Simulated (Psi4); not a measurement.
# SiH3Br (SMILES [SiH3]Br) at CCSD(T)/def2-TZVP

What is the energy change on altering one bond length of SiH3Br at CCSD(T)/def2-TZVP? 

The calculation is run with Psi4 1.11.

**Experimental background.**

All values here refer to gaseous SiH₃Br and are taken from reference compilations.

Microwave spectroscopy gives the Si–Br bond length. One compilation lists 2.210 Å [4]; another lists 2.209 Å [3], an old value that is labelled as an equilibrium length but is probably an effective one. An effective length includes zero-point motion and would normally exceed the minimum-energy distance by a few thousandths of an ångström, more than the difference between the two entries.

Four of the molecule's six fundamentals, all from vibrational spectroscopy, are given here. The two Si–H stretches nearly coincide, with the symmetric ν₁ (a₁) at 2200 cm⁻¹ and the degenerate ν₄ (e) at 2196 cm⁻¹ [2]. The symmetric SiH₃ deformation ν₂ (a₁) lies at 930 cm⁻¹, and the Si–Br stretch ν₃ (a₁) at 430 cm⁻¹ [2]. These are observed transitions, not harmonic frequencies. Anharmonicity matters most for the Si–H stretches, whose harmonic wavenumbers lie higher by roughly 80 cm⁻¹, far more than the separation of ν₁ and ν₄.

Gas-phase measurement of the electric dipole moment gives a total of 1.33 ± 0.03 D [1].

Photoelectron spectroscopy of the gas gives a Si 2p binding energy of 108.0 eV [5], quoted as one energy for the 2p level as a whole.

Sources

[1] a printed reference work, on gas-phase electric dipole moments of inorganic molecules
[2] a printed reference work, on vibrational frequencies of small polyatomic molecules
[3] a printed reference work, on microwave rotational spectra and molecular bond lengths
[4] a printed reference work, on gas-phase molecular structures of inorganic molecules
[5] a printed reference work, on core-level binding energies from photoelectron spectroscopy

This is context; the session makes no direct comparison.

### 1 Starting point

SiH3Br has 5 atoms, charge 0, and is taken as a singlet. As SMILES, `[SiH3]Br`. The coordinates come from a PBE0-D4/def2-TZVP relaxation.

Bond lengths: Si1–Br2 2.219 Å, Si1–H3 1.481 Å, Si1–H4 1.481 Å, Si1–H5 1.481 Å. Angles: Br2–Si1–H3 108.4°, Br2–Si1–H4 108.4°, Br2–Si1–H5 108.4°, H3–Si1–H4 110.5°, H3–Si1–H5 110.5°, H4–Si1–H5 110.5°.

### 2 The energy at CCSD(T)/def2-TZVP

Contents of brh3si.py:

```python
import psi4

psi4.set_memory(2200000000)
psi4.set_num_threads(1)
psi4.set_output_file('output.dat', False)

molecule = psi4.geometry("""
0 1
Si    -0.27858343     0.10601364    -0.08167396
Br     3.50170030    -1.33250258     1.02659372
H     -2.01170795    -0.19874250     2.09353309
H     -1.18211818    -1.38205120    -2.27196103
H     -0.02930965     2.80730154    -0.76649181
units au
symmetry c1
""")

options = {'basis': 'def2-TZVP', 'reference': 'rhf', 'puream': True, 'e_convergence': 1e-09, 'd_convergence': 1e-08, 'scf_type': 'pk', 'num_frozen_docc': 14}
psi4.set_options(options)

energy_value, wavefunction = psi4.energy('ccsd(t)', return_wfn=True)
print(f'ccsd(t) energy: {energy_value:.10f} Eh')
```

The run is started by

```sh
python brh3si.py
```

output.dat:

```text
[...]
  Running in c1 symmetry.
[...]
  Nuclear repulsion =  150.830234156894988
[...]
  Multiplicity = 1
[...]
  Nalpha       = 26
  Nbeta        = 26
[...]
    Number of basis functions: 103
[...]
   @RHF iter   1: -2862.92329995960199   -1.85598e+00   1.17236e-02 DIIS/ADIIS
[...]
   @RHF iter  10: -2863.14887161995921   -3.63798e-11   8.16347e-09 DIIS
[...]
    Orbital Energies [Eh]
    ---------------------
    Doubly Occupied:
       1A   -490.015195     2A    -68.820462     3A    -65.158244
       4A    -58.513025     5A    -58.512283     6A    -58.512283
       7A     -9.831980     8A     -7.442495     9A     -7.438351
      10A     -7.438351    11A     -6.167255    12A     -4.274067
      13A     -4.273022    14A     -4.273022    15A     -3.184268
      16A     -3.182120    17A     -3.182120    18A     -3.177094
      19A     -3.177094    20A     -1.016725    21A     -0.726570
      22A     -0.519951    23A     -0.519949    24A     -0.492677
      25A     -0.419645    26A     -0.419645
[...]
  @RHF Final Energy: -2863.14887161995921
   => Energetics <=
    Nuclear Repulsion Energy =            150.8302341568949885
    One-Electron Energy =               -4286.5824278015907112
    Two-Electron Energy =                1272.6033220247365989
    Total Energy =                      -2863.1488716199592091
[...]
 Multipole Moments:
 ------------------------------------------------------------------------------------
     Multipole            Electronic (a.u.)      Nuclear  (a.u.)        Total (a.u.)
 ------------------------------------------------------------------------------------
 L = 1.  Multiply by 2.5417464519 to convert [e a0] to [Debye]
 Dipole X            :          9.5364057          -10.0739417           -0.5375360
 Dipole Y            :         -3.6288945            3.8334458            0.2045513
 Dipole Z            :          2.7957816           -2.9533757           -0.1575941
 Magnitude           :                                                    0.5963406
[...]
      * MP2 total energy                      = -2863.544442854523822
[...]
      * CCSD total energy                     = -2863.572949779290866
[...]
      * CCSD(T) total energy                  = -2863.586247130916945
```

Standard output:

```text
ccsd(t) energy: -2863.5862471309 Eh
```

Wall time 29 s (1 thread of Intel Xeon 6975P-C (Granite Rapids), shared host); peak memory 0.85 GiB.

### 3 The distorted shape, same level

Contents of input.inp:

```
memory 2200 mb

molecule {
  0 1
  Si
  Br 1 2.219274
  H 1 1.480573 2 108.39399
  H 1 1.9247 3 110.52687 2 118.65793
  H 1 1.480568 3 110.52673 4 122.68393
  symmetry c1
  no_reorient
  no_com
}

set {
  basis           def2-TZVP
  puream          true
  e_convergence   1e-09
  d_convergence   1e-08
  scf_type        pk
  num_frozen_docc 14
}

energy_value, wavefunction = energy('ccsd(t)', return_wfn=True)
```

The run is started by

```sh
psi4 -n 1 input.inp input.out
```

input.out:

```text
[...]
  Running in c1 symmetry.
[...]
  Nuclear repulsion =  149.011624238026457
[...]
  Multiplicity = 1
[...]
  Nalpha       = 26
  Nbeta        = 26
[...]
    Number of basis functions: 103
[...]
   @RHF iter   1: -2862.87849185811319   -1.94670e+00   1.17309e-02 ADIIS/DIIS
[...]
   @RHF iter  10: -2863.10603352337966   -4.41105e-11   8.86352e-09 DIIS
[...]
    Orbital Energies [Eh]
    ---------------------
    Doubly Occupied:
       1A   -490.022544     2A    -68.851624     3A    -65.165492
       4A    -58.520299     5A    -58.519521     6A    -58.519502
       7A     -9.839159     8A     -7.449738     9A     -7.445468
      10A     -7.445395    11A     -6.192897    12A     -4.299911
      13A     -4.298890    14A     -4.298366    15A     -3.191579
      16A     -3.189398    17A     -3.189300    18A     -3.184102
      19A     -3.184102    20A     -1.022683    21A     -0.714110
      22A     -0.528215    23A     -0.502615    24A     -0.467705
      25A     -0.425779    26A     -0.407022
[...]
  @RHF Final Energy: -2863.10603352337966
   => Energetics <=
    Nuclear Repulsion Energy =            149.0116242380264566
    One-Electron Energy =               -4282.4844820986099876
    Two-Electron Energy =                1270.3668243372039797
    Total Energy =                      -2863.1060335233796650
[...]
 Multipole Moments:
 ------------------------------------------------------------------------------------
     Multipole            Electronic (a.u.)      Nuclear  (a.u.)        Total (a.u.)
 ------------------------------------------------------------------------------------
 L = 1.  Multiply by 2.5417464519 to convert [e a0] to [Debye]
 Dipole X            :          0.5988869           -0.3608742            0.2380127
 Dipole Y            :          0.3457551           -0.2083422            0.1374129
 Dipole Z            :         10.8714542          -11.3145189           -0.4430648
 Magnitude           :                                                    0.5213816
[...]
      * MP2 total energy                      = -2863.503970949166160
[...]
      * CCSD total energy                     = -2863.534320509334520
[...]
      * CCSD(T) total energy                  = -2863.548377131015059
[...]
```

Wall time 30 s (1 thread of Intel Xeon 6975P-C (Granite Rapids), shared host); peak memory 0.86 GiB.

### 4 Results

Level: CCSD(T)/def2-TZVP, 14 core orbitals frozen.

```
                                                          quantity           value
                                         first shape: total energy  -2863.58625 Eh
                  first shape: HOMO energy (Hartree–Fock orbitals)       -11.42 eV
                  first shape: LUMO energy (Hartree–Fock orbitals)         2.84 eV
                first shape: HOMO–LUMO gap (Hartree–Fock orbitals)        14.26 eV
         first shape: correlation energy (14 core orbitals frozen)      -437.4 mEh
                                       first shape: (T) correction      -13.30 mEh
                                        first shape: T1 diagnostic           0.008
                                     distorted shape: total energy  -2863.54838 Eh
              distorted shape: HOMO energy (Hartree–Fock orbitals)       -11.08 eV
              distorted shape: LUMO energy (Hartree–Fock orbitals)         2.58 eV
            distorted shape: HOMO–LUMO gap (Hartree–Fock orbitals)        13.66 eV
     distorted shape: correlation energy (14 core orbitals frozen)      -442.3 mEh
                                   distorted shape: (T) correction      -14.06 mEh
                                    distorted shape: T1 diagnostic           0.009
energy change with the Si1–H4 bond stretched from 1.481 to 1.925 Å        1.030 eV
```

In words: With the Si1–H4 bond stretched from 1.481 to 1.925 Å the energy rises by 1.03 eV (99 kJ/mol). The first shape isn't relaxed at this level, so the change isn't measured from a minimum. The triples (first shape) make up 3.0 % of the correlation energy. The triples (distorted shape) make up 3.2 % of the correlation energy.
